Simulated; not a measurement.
# GeH4 (SMILES [H][Ge]([H])([H])[H]) at 6 levels

Wanted: a comparison of 6 runs (BHLYP/STO-3G, HSE06/STO-3G, PBE0/STO-3G, r2SCAN/STO-3G, CCSDT/STO-3G, UCCSD(T)/STO-3G) of GeH4. 

The results are computed with an electronic-structure code.

30 further runs of the same task are left out: 2 that didn't finish, 28 set aside as unsound or not needed.

**Experimental background.**

All the values below are taken from reference works and serve as general checks on a calculation rather than fine tests.

The Ge-H bond length of the tetrahedral molecule is given as 1.5251 Å, from infrared and Raman spectroscopy [2], and as 1.527 Å [1]. The two differ by about 0.002 Å, so either can serve as the reference for a computed geometry.

The fundamentals from vibrational spectroscopy are ν1 (a1) at 2106 cm⁻¹, ν2 (e) at 930.9 cm⁻¹, ν3 (t2) at 2113.6 cm⁻¹ and ν4 (t2) at 819.3 cm⁻¹ [3]. The antisymmetric stretch is also listed at 2114 cm⁻¹ [1]. In these older values the two stretches lie about 8 cm⁻¹ apart; later high-resolution work puts them closer still, within roughly 1 cm⁻¹, so their order is a poor test of a harmonic calculation. Against a static calculation, zero-point motion lengthens the bond by roughly 0.01 Å, and anharmonicity lowers the stretching fundamentals by roughly 80 cm⁻¹ from their harmonic values.

Soft X-ray absorption shows Ge 3p excitation lines at 124.7 and 129.7 eV [4]. These compare with energies of core-excited states, not with ground-state orbital energies.

The ⁷³Ge NMR shift is −283.7 ppm relative to Me4Ge [5], probably measured in the liquid or in solution rather than in the gas, so it is only a rough guide for the free molecule; a computed counterpart needs the shielding of both molecules at the same level of theory.

Two energies call for caution. The proton affinity, for formation of GeH5⁺, is 166.2 kcal/mol from work of 1980 [6]; it is tied to the scale of its time, and the later scale is higher. The first ionisation potential is listed as 11.33 eV [6], an old onset value well above the adiabatic threshold of about 10.5 eV from later photoionisation work, and it is not a sound reference for an adiabatic calculation.

Sources

[1] a printed reference work, on XH stretching frequencies of simple hydrides
[2] a printed reference work, on gas-phase molecular structures, bond lengths and angles
[3] a printed reference work, on vibrational frequencies of small polyatomic molecules
[4] a printed reference work, on synchrotron absorption and photoionization spectroscopy of molecules
[5] a printed reference work, on NMR chemical shifts of germanium, tin and lead
[6] a printed reference work, on gas-phase ion energetics and ionization potentials

The runs below aren't set against these values.

## (1) Starting point

The species is GeH4 (5 atoms), meant as a singlet with charge 0. SMILES: `[H][Ge]([H])([H])[H]`. The H4–Ge1 distance was set to 3.706 Å, away from the relaxed value. At this shape a bond of the SMILES string is far longer than usual.

Bond lengths: Ge1–H2 1.482 Å, Ge1–H3 1.483 Å, Ge1–H5 1.483 Å. Angles: H2–Ge1–H3 109.4°, H2–Ge1–H5 109.5°, H3–Ge1–H5 109.5°.

## (2) A single-point energy at BHLYP/STO-3G (run 1)

File in.yaml:

```yaml
crystal:
  periodic: [false, false, false]
  atoms:
    - {symbol: Ge, position_ang: [1.061728, -1.819847, 0.709889]}
    - {symbol: H, position_ang: [1.073088, -1.838437, 2.192029]}
    - {symbol: H, position_ang: [2.456508, -1.810257, 0.206609]}
    - {symbol: H, position_ang: [-0.707610, 1.213950, -0.473620]}
    - {symbol: H, position_ang: [0.362718, -3.026557, 0.205529]}
basis:
  gaussian: {orbitals: STO-3G}
total_charge: 0
hamiltonian: {xc: {name: BHLYP}}
accuracy: high
```

On the command line:

```
$ dft run in.yaml --threads 1 --pin off --max-ram 2610MiB --events-out events.jsonl --progress --plain --runs-dir runs
```

Output:

```text
Warning: RAYON_NUM_THREADS=1 ignored (pool sized by the plan → 1); use --threads N
Functional definition: BHLYP
  name "BHLYP"
  parameter a = 0.5
  exchange = (1 - a)*b88_x + a*exact_x
  correlation = lyp_c
281 factors; integrals over basis functions are off by at most 7.8e-9 eV
mean field evaluation 1: about -55918.1430 eV, gradient 1.4e1 eV
mean field evaluation 2: about -55914.9087 eV, gradient 1.7e1 eV
mean field evaluation 4: about -55922.8516 eV, gradient 1.6e1 eV
mean field evaluation 8: about -55922.8405 eV, gradient 1.6e1 eV
mean field evaluation 16: about -55925.1507 eV, gradient 1.3e-8 eV
mean field -55925.15065991 eV, -2055.2113793231 hartree, gradient 1.3e-8 eV, S^2 0.000000; 0 other end points of the search recorded, 0 dependent functions left out
reference -55925.15067942 eV, -2055.2113800399 hartree; 18, 18 occupied and 4, 4 virtual orbitals, 281 factors
Total energy: -55925.15067942 eV, -2055.2113800399 hartree
```

It took 0.83 s on 1 thread of Intel Xeon Platinum 8375C at 2.90GHz (Ice Lake), shared host; peak memory 0.11 GiB.

## (3) A single-point energy at HSE06/STO-3G (run 2)

File job.yaml:

```yaml
crystal:
  periodic: [false, false, false]
  atoms:
    - {symbol: Ge, position_ang: [1.061728, -1.819847, 0.709889]}
    - {symbol: H, position_ang: [1.073088, -1.838437, 2.192029]}
    - {symbol: H, position_ang: [2.456508, -1.810257, 0.206609]}
    - {symbol: H, position_ang: [-0.707610, 1.213950, -0.473620]}
    - {symbol: H, position_ang: [0.362718, -3.026557, 0.205529]}
basis:
  gaussian:
    orbitals: STO-3G
hamiltonian:
  xc: hse06
accuracy: high
```

On the command line:

```
$ dft run job.yaml --threads 1 --pin off --max-ram 2610MiB --events-out events.jsonl --progress --plain --runs-dir runs
```

Output:

```text
Warning: RAYON_NUM_THREADS=1 ignored (pool sized by the plan → 1); use --threads N
Functional definition: HSE06
  name "HSE06"
  parameter a = 0.25
  parameter omega = 0.11/bohr
  exchange = pbe_x - a*pbe_x_sr(omega) + a*exact_x_sr(omega)
  correlation = pbe_c
281 factors; integrals over basis functions are off by at most 7.8e-9 eV
53 factors; integrals over basis functions are off by at most 5.3e-10 eV
mean field evaluation 1: about -55848.6872 eV, gradient 1.0e2 eV
mean field evaluation 2: about -55894.0873 eV, gradient 5.4e1 eV
mean field evaluation 4: about -55907.2478 eV, gradient 1.6e1 eV
mean field evaluation 8: about -55910.8945 eV, gradient 1.4e1 eV
mean field evaluation 16: about -55918.0494 eV, gradient 2.4e-4 eV
mean field -55918.04937473 eV, -2054.9504119063 hartree, gradient 2.2e-8 eV, S^2 0.000000; 0 other end points of the search recorded, 0 dependent functions left out
reference -55918.04937668 eV, -2054.9504119780 hartree; 18, 18 occupied and 4, 4 virtual orbitals, 281 factors
Total energy: -55918.04937668 eV, -2054.9504119780 hartree
```

Wall time 1.2 s (1 thread of Intel Xeon Platinum 8375C at 2.90GHz (Ice Lake), shared host); peak memory 0.11 GiB.

Runs 3 to 5 aren't shown in full; the table further down has their settings and results.

## (4) The energy at UCCSD(T)/STO-3G (run 6)

File run.yaml:

```yaml
crystal:
  periodic: [false, false, false]
  atoms:
    - {symbol: Ge, position_ang: [1.061728, -1.819847, 0.709889]}
    - {symbol: H, position_ang: [1.073088, -1.838437, 2.192029]}
    - {symbol: H, position_ang: [2.456508, -1.810257, 0.206609]}
    - {symbol: H, position_ang: [-0.707610, 1.213950, -0.473620]}
    - {symbol: H, position_ang: [0.362718, -3.026557, 0.205529]}
basis:
  gaussian: {orbitals: STO-3G}
correlation: {method: ccsd_t, frozen_orbitals: {Ge: 9, H: 0}}
scf: {omitted_lower_state_checks: [cluster_reference, increment]}
magnetization: {spin_polarized: true, initial_magnetization: 0}
accuracy: high
```

On the command line:

```
$ dft run run.yaml --threads 1 --pin off --max-ram 2610MiB --events-out events.jsonl --progress --plain --runs-dir runs
```

Output:

```text
Warning: RAYON_NUM_THREADS=1 ignored (pool sized by the plan → 1); use --threads N
[... 14 lines left out ...]
9 core orbitals not correlated: weight in the atoms' cores, before any rotation towards them, 1.000 or more for the frozen orbitals, at most 0.000 for the correlated occupied ones
[... 33 lines left out ...]
Total energy: -55891.27016034 eV, -2053.9662939289 hartree
Checks for a lower state left out: cluster_reference, increment
```

Wall time 0.42 s (1 thread of Intel Xeon Platinum 8375C at 2.90GHz (Ice Lake), shared host).

## (5) All runs side by side

```
run            level  frozen core orbitals   energy (Eh)  wall time
  1     BHLYP/STO-3G                     –  -2055.211380     0.83 s
  2     HSE06/STO-3G                     –  -2054.950412      1.2 s
  3      PBE0/STO-3G                     –  -2054.952720     0.84 s
  4    r2SCAN/STO-3G                     –  -2055.258725      2.2 s
  5     CCSDT/STO-3G                     9  -2053.967102     0.36 s
  6  UCCSD(T)/STO-3G                     9  -2053.966294     0.42 s
```

## (6) What came out

| quantity | value |
| --- | --- |
| run 6: total energy | -2053.96629 Eh |
| run 6: correlation energy (9 core orbitals frozen) | -49.2 mEh |
| run 6: (T) correction | -0.41 mEh |
| run 6: ⟨S²⟩ of the reference determinant | 1.000 |
| run 6: T1 diagnostic | 0.003 |

What this shows: Totals of different functionals can't be ranked against each other. In run 5 the log says that unrestricted orbitals would lower the reference, so the values rest on an unstable closed-shell determinant (other closed-shell runs at this shape may share the fault). In runs 1, 2, 3, 4, 5, 6 the basis is minimal, so the values are rough. In runs 1, 2, 3, 4 a closed-shell determinant meets a far-stretched bond, which it describes badly. Spin contamination of the reference: run 6 ⟨S²⟩ = 1.00. Where it is this large, the reference is a mixture of spin states, and values that rest on it are in doubt. All runs together took 5.8 s, the longest 2.2 s.
